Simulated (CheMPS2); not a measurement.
# BrF (bromine fluoride), step by step

We compute a series of 14 runs (DMRG/STO-6G) of BrF. The setting varied is the bond dimension. 

The calculation is run with CheMPS2 1.8.12.

**What is known from experiment.**

All values here are compiled ones for gaseous BrF, better suited to checking a calculation broadly than to fine tests.

The bond length is given as 1.76 Å, mainly from molecular spectroscopy [4], and as 1.7556 Å [5]. The second is an older value, slightly below the usual equilibrium length of 1.76 Å, so its last two digits should carry little weight.

The bond dissociation energy is 59.4 kcal/mol at 298 K [9]. The same figure recurs elsewhere [10][11] and counts once; it is old, and some later compilations give more. A static calculation without spin-orbit coupling should come out roughly 4 kcal/mol higher, mostly because of the splitting in atomic bromine. Zero-point energy, about 1 kcal/mol, is nearly cancelled by the thermal correction to 298 K.

The formation enthalpy is −58.6 kJ/mol at 298.15 K [1], −12.1 ± 0.4 kcal/mol (about −51 kJ/mol) at 0 K [3], and −93.8 kJ/mol in another compilation [2]. The first two agree once the heat content of the elements, chiefly condensed bromine, is allowed for. Combined with the enthalpies of the gaseous atoms, −58.6 kJ/mol also reproduces the dissociation energy above, whereas −93.8 kJ/mol would require a bond stronger by some 35 kJ/mol and is doubtful.

The dipole moment is listed as 1.42 D [6] and 1.29 D [7]. The lower figure is an old microwave value, and later measurements support the higher.

The ⁷⁹Br quadrupole coupling is 1089.0 MHz in magnitude [8], an old value that tests the size of the computed field gradient but not its sign.

Sources

[1] a printed reference work, on standard electrode potentials and thermochemical data tables
[2] a printed reference work, on standard thermodynamic properties of inorganic substances
[3] a printed reference work, on enthalpies of formation of small gas molecules
[4] a printed reference work, on bond energies and bond lengths of simple molecules
[5] a printed reference work, on bond force constants and lengths of diatomic molecules
[6] a printed reference work, on molecular shape, bond polarity and dipole moments
[7] a printed reference work, on preparation and properties of halogen fluorides
[8] a printed reference work, on nuclear quadrupole coupling in diatomic halides
[9] a printed reference work, on bond dissociation energies of gaseous molecules
[10] a printed reference work, on lone pairs, electronegativity and diatomic bond energies
[11] a printed reference work, on thermodynamic properties of gaseous interhalogen compounds

The runs below aren't set against these values.

**1. Starting point**

BrF: 2 atoms, total charge 0, spin state singlet. SMILES: `FBr`. Geometry: relaxed at PBE0-D4/def2-TZVP.

Bond lengths: F1–Br2 1.754 Å.

**2. The energy at DMRG/STO-6G (ground state) (run 1)**

The input, integrals.py:

```python
from pyscf import ao2mo, gto, mcscf, scf
from pyscf.tools import fcidump

geom = """
F      0.000000     0.000000     0.023210
Br     0.000000     0.000000     1.776730
"""
mol = gto.M(
    atom=geom,
    basis="sto-6g",
    charge=0,
    spin=0,
    verbose=3,
    max_memory=2000,
)
print("basis functions                = %d" % (mol.nao))
mf = scf.RHF(mol)
mf.conv_tol = 1e-10
mf.max_cycle = 200
mf.kernel()
if not mf.converged:
    mf = mf.newton().run(mf.mo_coeff, mf.mo_occ)
print("reference energy               = %.10f" % (mf.e_tot))
# write the integrals of the correlated orbitals
cas = mcscf.CASCI(mf, 13, 24)
h1, ecore = cas.get_h1eff()
fcidump.from_integrals("FCIDUMP", h1, cas.get_h2eff(), 13, 24, nuc=ecore, ms=0)
# FCI check
ci = mcscf.CASCI(mf, 13, (12, 12))
ci.fix_spin_(ss=0)
ci.fcisolver.conv_tol = 1e-10
ci.fcisolver.max_cycle = 200
ci.kernel()
print("FCI energy                     = %.10f" % (ci.e_tot))
```

The input, dmrg.input:

```
FCIDUMP = FCIDUMP
GROUP = 0
MULTIPLICITY = 1
NELECTRONS = 24
IRREP = 0
EXCITATION = 0
SWEEP_STATES = 4, 5, 5
SWEEP_ENERGY_CONV = 1e-05, 1e-05, 1e-07
SWEEP_MAX_SWEEPS = 3, 4, 6
SWEEP_NOISE_PREFAC = 0.05, 0.005, 0.0
SWEEP_DVDSON_RTOL = 3e-04, 3e-04, 3e-05
NOCC = 0
NACT = 13
NVIR = 0
MOLCAS_FIEDLER = TRUE
PRINT_CORR = TRUE
TMP_FOLDER = .
```

Run with:

```
$ python integrals.py && chemps2 --file=dmrg.input
```

The log of the run:

```text
$ python integrals.py
basis functions                = 23
converged SCF energy = -2658.52901513062
reference energy               = -2658.5290151306
CASCI E = -2658.57509450715  E(CI) = -209.728957987375  S^2 = 0.0000000
FCI energy                     = -2658.5750945071

$ chemps2 --file=dmrg.input

Running chemps2 version 1.8.12 () with the following options:

   FCIDUMP            = FCIDUMP
   GROUP              = c1
   MULTIPLICITY       = 1
   NELECTRONS         = 24
   IRREP              = A
   EXCITATION         = 0
   SWEEP_STATES       = [ 4 ; 5 ; 5 ]
   SWEEP_ENERGY_CONV  = [ 1e-05 ; 1e-05 ; 1e-07 ]
   SWEEP_MAX_SWEEPS   = [ 3 ; 4 ; 6 ]
   SWEEP_NOISE_PREFAC = [ 0.05 ; 0.005 ; 0 ]
   SWEEP_DVDSON_RTOL  = [ 0.0003 ; 0.0003 ; 3e-05 ]
   NOCC               = [ 0 ]
   NACT               = [ 13 ]
   NVIR               = [ 0 ]
   MOLCAS_2RDM        =
   MOLCAS_3RDM        =
   MOLCAS_F4RDM       =
   MOLCAS_FOCK        =
   MOLCAS_FIEDLER     = TRUE
   MOLCAS_MPS         = FALSE
   MOLCAS_STATE_AVG   = FALSE
   PRINT_CORR         = TRUE
   TMP_FOLDER         = .

CheMPS2::Hamiltonian : Reading FCIDUMP file FCIDUMP
CheMPS2::Hamiltonian : Finished reading FCIDUMP file FCIDUMP
   EdmistonRuedenberg::FiedlerGlobal : Cost function at start = 65.943871522511
   EdmistonRuedenberg::FiedlerGlobal : Cost function at end   = 43.1023583641184
   EdmistonRuedenberg::FiedlerGlobal : Reordering = [ 3, 4, 2, 1, 0, 10, 11, 6, 12, 9, 5, 8, 7 ].

   CheMPS2: a spin-adapted implementation of DMRG for ab initio quantum chemistry

   Stats: nIt(DAVIDSON) = 8
Energy at sites (11, 12) is -2657.80165423185
   Stats: nIt(DAVIDSON) = 11
Energy at sites (10, 11) is -2658.06587878159
   Stats: nIt(DAVIDSON) = 7
Energy at sites (9, 10) is -2658.08766808443
   Stats: nIt(DAVIDSON) = 14
Energy at sites (8, 9) is -2658.57010447329
   Stats: nIt(DAVIDSON) = 5
Energy at sites (7, 8) is -2658.57216804405
   Stats: nIt(DAVIDSON) = 5
Energy at sites (6, 7) is -2658.57278506821
   Stats: nIt(DAVIDSON) = 4
Energy at sites (5, 6) is -2658.57330358745
   Stats: nIt(DAVIDSON) = 2
Energy at sites (4, 5) is -2658.57331378102
   Stats: nIt(DAVIDSON) = 2
Energy at sites (3, 4) is -2658.57331587751
   Stats: nIt(DAVIDSON) = 2
Energy at sites (2, 3) is -2658.57331829568
   Stats: nIt(DAVIDSON) = 2
Energy at sites (1, 2) is -2658.57331835574
******************************************************************
***  Information on left sweep 0 of instruction 0:
***     Elapsed wall time        = 0.057258 seconds
***     Minimum energy           = -2658.57331835574
***     Maximum discarded weight = 0
******************************************************************
   Stats: nIt(DAVIDSON) = 1
Energy at sites (0, 1) is -2658.57331835574
   Stats: nIt(DAVIDSON) = 1
Energy at sites (1, 2) is -2658.57331835574
   Stats: nIt(DAVIDSON) = 1
Energy at sites (2, 3) is -2658.57331835574
   Stats: nIt(DAVIDSON) = 1
Energy at sites (3, 4) is -2658.57331835574
   Stats: nIt(DAVIDSON) = 1
Energy at sites (4, 5) is -2658.57331835574
   Stats: nIt(DAVIDSON) = 1
Energy at sites (5, 6) is -2658.57331796423
   Stats: nIt(DAVIDSON) = 3
Energy at sites (6, 7) is -2658.57332147088
   Stats: nIt(DAVIDSON) = 3
Energy at sites (7, 8) is -2658.57330737349
   Stats: nIt(DAVIDSON) = 3
Energy at sites (8, 9) is -2658.57324169985
   Stats: nIt(DAVIDSON) = 4
Energy at sites (9, 10) is -2658.57459823656
   Stats: nIt(DAVIDSON) = 4
Energy at sites (10, 11) is -2658.57493843765
******************************************************************
***  Information on right sweep 0 of instruction 0:
***     Elapsed wall time        = 0.038468 seconds
***     Minimum energy           = -2658.57493843765
***     Maximum discarded weight = 0.000127683027482844
***     Energy difference with respect to previous leftright sweep = 2658.57493843765
******************************************************************
[... 11 site updates ...]
******************************************************************
***  Information on left sweep 1 of instruction 0:
***     Elapsed wall time        = 0.036288 seconds
***     Minimum energy           = -2658.57499784781
***     Maximum discarded weight = 1.77274670403564e-05
******************************************************************
[... 11 site updates ...]
******************************************************************
***  Information on right sweep 1 of instruction 0:
***     Elapsed wall time        = 0.032762 seconds
***     Minimum energy           = -2658.5750236472
***     Maximum discarded weight = 1.80478398567241e-05
***     Energy difference with respect to previous leftright sweep = 6.09366902608599e-05
******************************************************************
[... 11 site updates ...]
******************************************************************
***  Information on left sweep 2 of instruction 0:
***     Elapsed wall time        = 0.032569 seconds
***     Minimum energy           = -2658.57502404182
***     Maximum discarded weight = 1.79155146149767e-05
******************************************************************
[... 11 site updates ...]
******************************************************************
***  Information on right sweep 2 of instruction 0:
***     Elapsed wall time        = 0.032868 seconds
***     Minimum energy           = -2658.57502405887
***     Maximum discarded weight = 1.79775299832565e-05
***     Energy difference with respect to previous leftright sweep = 3.20324033964425e-08
******************************************************************
***  Information on completed instruction 0:
***     The reduced virtual dimension DSU(2)               = 4
***     The total number of reduced MPS variables          = 121
***     Minimum energy encountered during all instructions = -2658.57502405887
***     Minimum energy encountered during the last sweep   = -2658.57502405887
***     Maximum discarded weight during the last sweep     = 1.79775299832565e-05
******************************************************************
[... 11 site updates ...]
******************************************************************
***  Information on left sweep 0 of instruction 1:
***     Elapsed wall time        = 0.033303 seconds
***     Minimum energy           = -2658.5750272984
***     Maximum discarded weight = 0
******************************************************************
[... 11 site updates ...]
******************************************************************
***  Information on right sweep 0 of instruction 1:
***     Elapsed wall time        = 0.031681 seconds
***     Minimum energy           = -2658.57502751602
***     Maximum discarded weight = 4.76675060656145e-15
***     Energy difference with respect to previous leftright sweep = 2.81096422440896e-05
******************************************************************
[... 11 site updates ...]
******************************************************************
***  Information on left sweep 1 of instruction 1:
***     Elapsed wall time        = 0.03093 seconds
***     Minimum energy           = -2658.57502751602
***     Maximum discarded weight = 2.40208421738899e-34
******************************************************************
[... 11 site updates ...]
******************************************************************
***  Information on right sweep 1 of instruction 1:
***     Elapsed wall time        = 0.031167 seconds
***     Minimum energy           = -2658.57502751602
***     Maximum discarded weight = 1.24267819310134e-39
***     Energy difference with respect to previous leftright sweep = 0
******************************************************************
***  Information on completed instruction 1:
***     The reduced virtual dimension DSU(2)               = 5
***     The total number of reduced MPS variables          = 176
***     Minimum energy encountered during all instructions = -2658.57502751602
***     Minimum energy encountered during the last sweep   = -2658.57502751602
***     Maximum discarded weight during the last sweep     = 1.24267819310134e-39
******************************************************************
[... 11 site updates ...]
******************************************************************
***  Information on left sweep 0 of instruction 2:
***     Elapsed wall time        = 0.033785 seconds
***     Minimum energy           = -2658.575027543
***     Maximum discarded weight = 2.18995667123749e-09
******************************************************************
[... 11 site updates ...]
******************************************************************
***  Information on right sweep 0 of instruction 2:
***     Elapsed wall time        = 0.031718 seconds
***     Minimum energy           = -2658.57502754081
***     Maximum discarded weight = 5.18510621394241e-10
***     Energy difference with respect to previous leftright sweep = 2.37096173805185e-08
******************************************************************
***  Information on completed instruction 2:
***     The reduced virtual dimension DSU(2)               = 5
***     The total number of reduced MPS variables          = 176
***     Minimum energy encountered during all instructions = -2658.575027543
***     Minimum energy encountered during the last sweep   = -2658.57502754081
***     Maximum discarded weight during the last sweep     = 5.18510621394241e-10
******************************************************************
********************************************
***  2-RDM and Correlations calculation  ***
********************************************
   N(N-1)                     = 552
   Double trace of DMRG 2-RDM = 552
   Econst + 0.5 * trace(2DM-A * Ham) = -2658.57502753973
   NOON of irrep A = [ 1.99999998724396 , 1.99999998635349 , 1.9999991442973 , 1.99999914336749 , 1.99999833868653 , 1.9998094189154 , 1.99958696154824 , 1.99952629355416 , 1.99890812934452 , 1.99883672304116 , 1.99798465666337 , 1.91741730927893 , 0.0879339077054615 ].
   Single-orbital entropies (Hamiltonian index order is used!) = [ 0.000123720924814505 , 9.62757771388756e-06 , 9.64436696785273e-06 , 1.28759692420159e-07 , 1.33251188696049e-07 , 0.0143483385971258 , 0.0354601661715583 , 0.00276074451701254 , 0.00292578291389796 , 0.187684968451375 , 0.00464913410602793 , 0.00779755311194522 , 0.187587973284669 ].
   Idistance(0) = 0.454396308236991
   Idistance(1) = 0.592499313851069
   Idistance(2) = 1.03585626243546
***************************************************
***  Timing information 2-RDM and Correlations  ***
***************************************************
***     Elapsed wall time        = 0.066207 seconds
***************************************************
--------------------------------------------------------
Spin correlation function = 4 * ( < S_i^z S_j^z > - < S_i^z > * < S_j^z > )
Hamiltonian index order is used!

   Columns 1 to 8

    0.000008   -0.000000   -0.000000   -0.000000   -0.000000   -0.000001   -0.000001   -0.000000
   -0.000000    0.000000   -0.000000   -0.000000   -0.000000   -0.000000   -0.000000   -0.000000
   -0.000000   -0.000000    0.000000   -0.000000   -0.000000   -0.000000   -0.000000   -0.000000
   -0.000000   -0.000000   -0.000000    0.000000   -0.000000   -0.000000   -0.000000   -0.000000
   -0.000000   -0.000000   -0.000000   -0.000000    0.000000   -0.000000   -0.000000   -0.000000
   -0.000001   -0.000000   -0.000000   -0.000000   -0.000000    0.001248   -0.000002   -0.000000
[... 5 lines of this table left out ...]
   -0.000000   -0.000000   -0.000000   -0.000000   -0.000000   -0.000000   -0.000000   -0.000062
   -0.000000   -0.000000   -0.000000   -0.000000   -0.000000   -0.000016   -0.000750   -0.000000

   Columns 9 to 13

   -0.000000   -0.000006   -0.000000   -0.000000   -0.000000
   -0.000000   -0.000000   -0.000000   -0.000000   -0.000000
   -0.000000   -0.000000   -0.000000   -0.000000   -0.000000
   -0.000000   -0.000000   -0.000000   -0.000000   -0.000000
   -0.000000   -0.000000   -0.000000   -0.000000   -0.000000
   -0.000000   -0.001229   -0.000000   -0.000000   -0.000016
[... 5 lines of this table left out ...]
   -0.000084   -0.000000   -0.000000    0.000146   -0.000000
   -0.000000   -0.000080   -0.000000   -0.000000    0.000847

--------------------------------------------------------
Spin-flip correlation function = < S_i^+ S_j^- > + < S_i^- S_j^+ >
Hamiltonian index order is used!

   Columns 1 to 8

    0.000008   -0.000000   -0.000000   -0.000000   -0.000000   -0.000001   -0.000001   -0.000000
   -0.000000    0.000000   -0.000000   -0.000000    0.000000   -0.000000   -0.000000   -0.000000
   -0.000000   -0.000000    0.000000    0.000000    0.000000   -0.000000   -0.000000   -0.000000
   -0.000000   -0.000000    0.000000    0.000000   -0.000000   -0.000000   -0.000000    0.000000
   -0.000000    0.000000    0.000000   -0.000000    0.000000   -0.000000   -0.000000    0.000000
   -0.000001   -0.000000   -0.000000   -0.000000   -0.000000    0.001248   -0.000002   -0.000000
[... 5 lines of this table left out ...]
   -0.000000   -0.000000   -0.000000    0.000000   -0.000000   -0.000000    0.000000   -0.000062
   -0.000000   -0.000000   -0.000000   -0.000000   -0.000000   -0.000016   -0.000750   -0.000000

   Columns 9 to 13

   -0.000000   -0.000006   -0.000000   -0.000000   -0.000000
   -0.000000   -0.000000   -0.000000   -0.000000   -0.000000
   -0.000000   -0.000000   -0.000000   -0.000000   -0.000000
    0.000000   -0.000000   -0.000000    0.000000   -0.000000
    0.000000   -0.000000    0.000000   -0.000000   -0.000000
   -0.000000   -0.001229   -0.000000   -0.000000   -0.000016
[... 5 lines of this table left out ...]
   -0.000084   -0.000000   -0.000000    0.000146   -0.000000
   -0.000000   -0.000080   -0.000000   -0.000000    0.000847

--------------------------------------------------------
Density correlation function = < n_i n_j > - < n_i > * < n_j >
Hamiltonian index order is used!

   Columns 1 to 8

    0.000012   -0.000000   -0.000000   -0.000000    0.000000    0.000001    0.000001   -0.000000
   -0.000000    0.000002    0.000000   -0.000000   -0.000000   -0.000000   -0.000000    0.000000
   -0.000000    0.000000    0.000002   -0.000000   -0.000000   -0.000000   -0.000000    0.000000
   -0.000000   -0.000000   -0.000000    0.000000    0.000000   -0.000000   -0.000000   -0.000000
    0.000000   -0.000000   -0.000000    0.000000    0.000000   -0.000000   -0.000000   -0.000000
    0.000001   -0.000000   -0.000000   -0.000000   -0.000000    0.003030   -0.000010   -0.000001
[... 5 lines of this table left out ...]
   -0.000000    0.000000    0.000000   -0.000000   -0.000000   -0.000004   -0.000010    0.000061
   -0.000019   -0.000002   -0.000002   -0.000000   -0.000000   -0.004076   -0.010114   -0.000949

   Columns 9 to 13

   -0.000000    0.000006   -0.000000   -0.000000   -0.000019
    0.000000   -0.000000    0.000000    0.000000   -0.000002
    0.000000   -0.000000    0.000000    0.000000   -0.000002
   -0.000000   -0.000000   -0.000000   -0.000000   -0.000000
   -0.000000   -0.000000   -0.000000   -0.000000   -0.000000
   -0.000001    0.001064   -0.000002   -0.000004   -0.004076
[... 5 lines of this table left out ...]
    0.000083   -0.000129   -0.000002    0.003209   -0.003208
   -0.000964   -0.147232   -0.002087   -0.003208    0.168653

--------------------------------------------------------
Singlet diradical correlation function = < d_i,up d_j,down > + < d_i,down d_j,up > - < d_i,up > * < d_j,down > - < d_i,down > * < d_j,up >
Hamiltonian index order is used!

   Columns 1 to 8

   -0.000000    0.000000    0.000000    0.000000    0.000000    0.000001    0.000001   -0.000000
    0.000000   -0.000000    0.000000    0.000000    0.000000   -0.000000   -0.000000    0.000000
    0.000000    0.000000   -0.000000    0.000000    0.000000   -0.000000   -0.000000    0.000000
    0.000000    0.000000    0.000000   -0.000000    0.000000    0.000000   -0.000000   -0.000000
    0.000000    0.000000    0.000000    0.000000   -0.000000    0.000000    0.000000   -0.000000
    0.000001   -0.000000   -0.000000    0.000000    0.000000   -0.000001   -0.000000   -0.000000
[... 5 lines of this table left out ...]
   -0.000000    0.000000    0.000000   -0.000000    0.000000   -0.000000   -0.000000    0.000062
    0.000000   -0.000000   -0.000000    0.000000    0.000000    0.000016    0.000748   -0.000000

   Columns 9 to 13

   -0.000000    0.000006   -0.000000   -0.000000    0.000000
    0.000000   -0.000000    0.000000    0.000000   -0.000000
    0.000000   -0.000000    0.000000    0.000000   -0.000000
   -0.000000    0.000000    0.000000   -0.000000    0.000000
   -0.000000    0.000000    0.000000    0.000000    0.000000
   -0.000000    0.001226   -0.000000   -0.000000    0.000016
[... 5 lines of this table left out ...]
    0.000084   -0.000000    0.000000   -0.000000   -0.000000
   -0.000000    0.000079   -0.000000   -0.000000   -0.000000

--------------------------------------------------------
Two-orbital mutual information = 0.5 * ( s1(i) + s1(j) - s2(i,j) ) * ( 1 - delta(i,j) )
Hamiltonian index order is used!

   Columns 1 to 8

    0           0.000000    0.000000    0.000000    0.000000    0.000026    0.000030    0.000003
    0.000000    0           0.000000    0.000000    0.000000    0.000002    0.000002    0.000002
    0.000000    0.000000    0           0.000000    0.000000    0.000002    0.000002    0.000002
    0.000000    0.000000    0.000000    0           0.000000    0.000000    0.000000    0.000000
    0.000000    0.000000    0.000000    0.000000    0           0.000000    0.000000    0.000000
    0.000026    0.000002    0.000002    0.000000    0.000000    0           0.001303    0.000210
[... 5 lines of this table left out ...]
    0.000003    0.000003    0.000002    0.000000    0.000000    0.000400    0.000570    0.000700
    0.000024    0.000004    0.000004    0.000000    0.000000    0.004735    0.015640    0.001455

   Columns 9 to 13

    0.000003    0.000057    0.000003    0.000003    0.000024
    0.000002    0.000003    0.000003    0.000003    0.000004
    0.000002    0.000003    0.000003    0.000002    0.000004
    0.000000    0.000000    0.000000    0.000000    0.000000
    0.000000    0.000000    0.000000    0.000000    0.000000
    0.000206    0.008145    0.000342    0.000400    0.004735
[... 5 lines of this table left out ...]
    0.000843    0.001885    0.000446    0           0.004545
    0.001449    0.158250    0.003166    0.004545    0

--------------------------------------------------------
```

Run time: 1.7 s. Hardware: 1 thread of Arm Neoverse V1, shared host; peak memory 0.12 GiB.

[end of part 1 of 3]
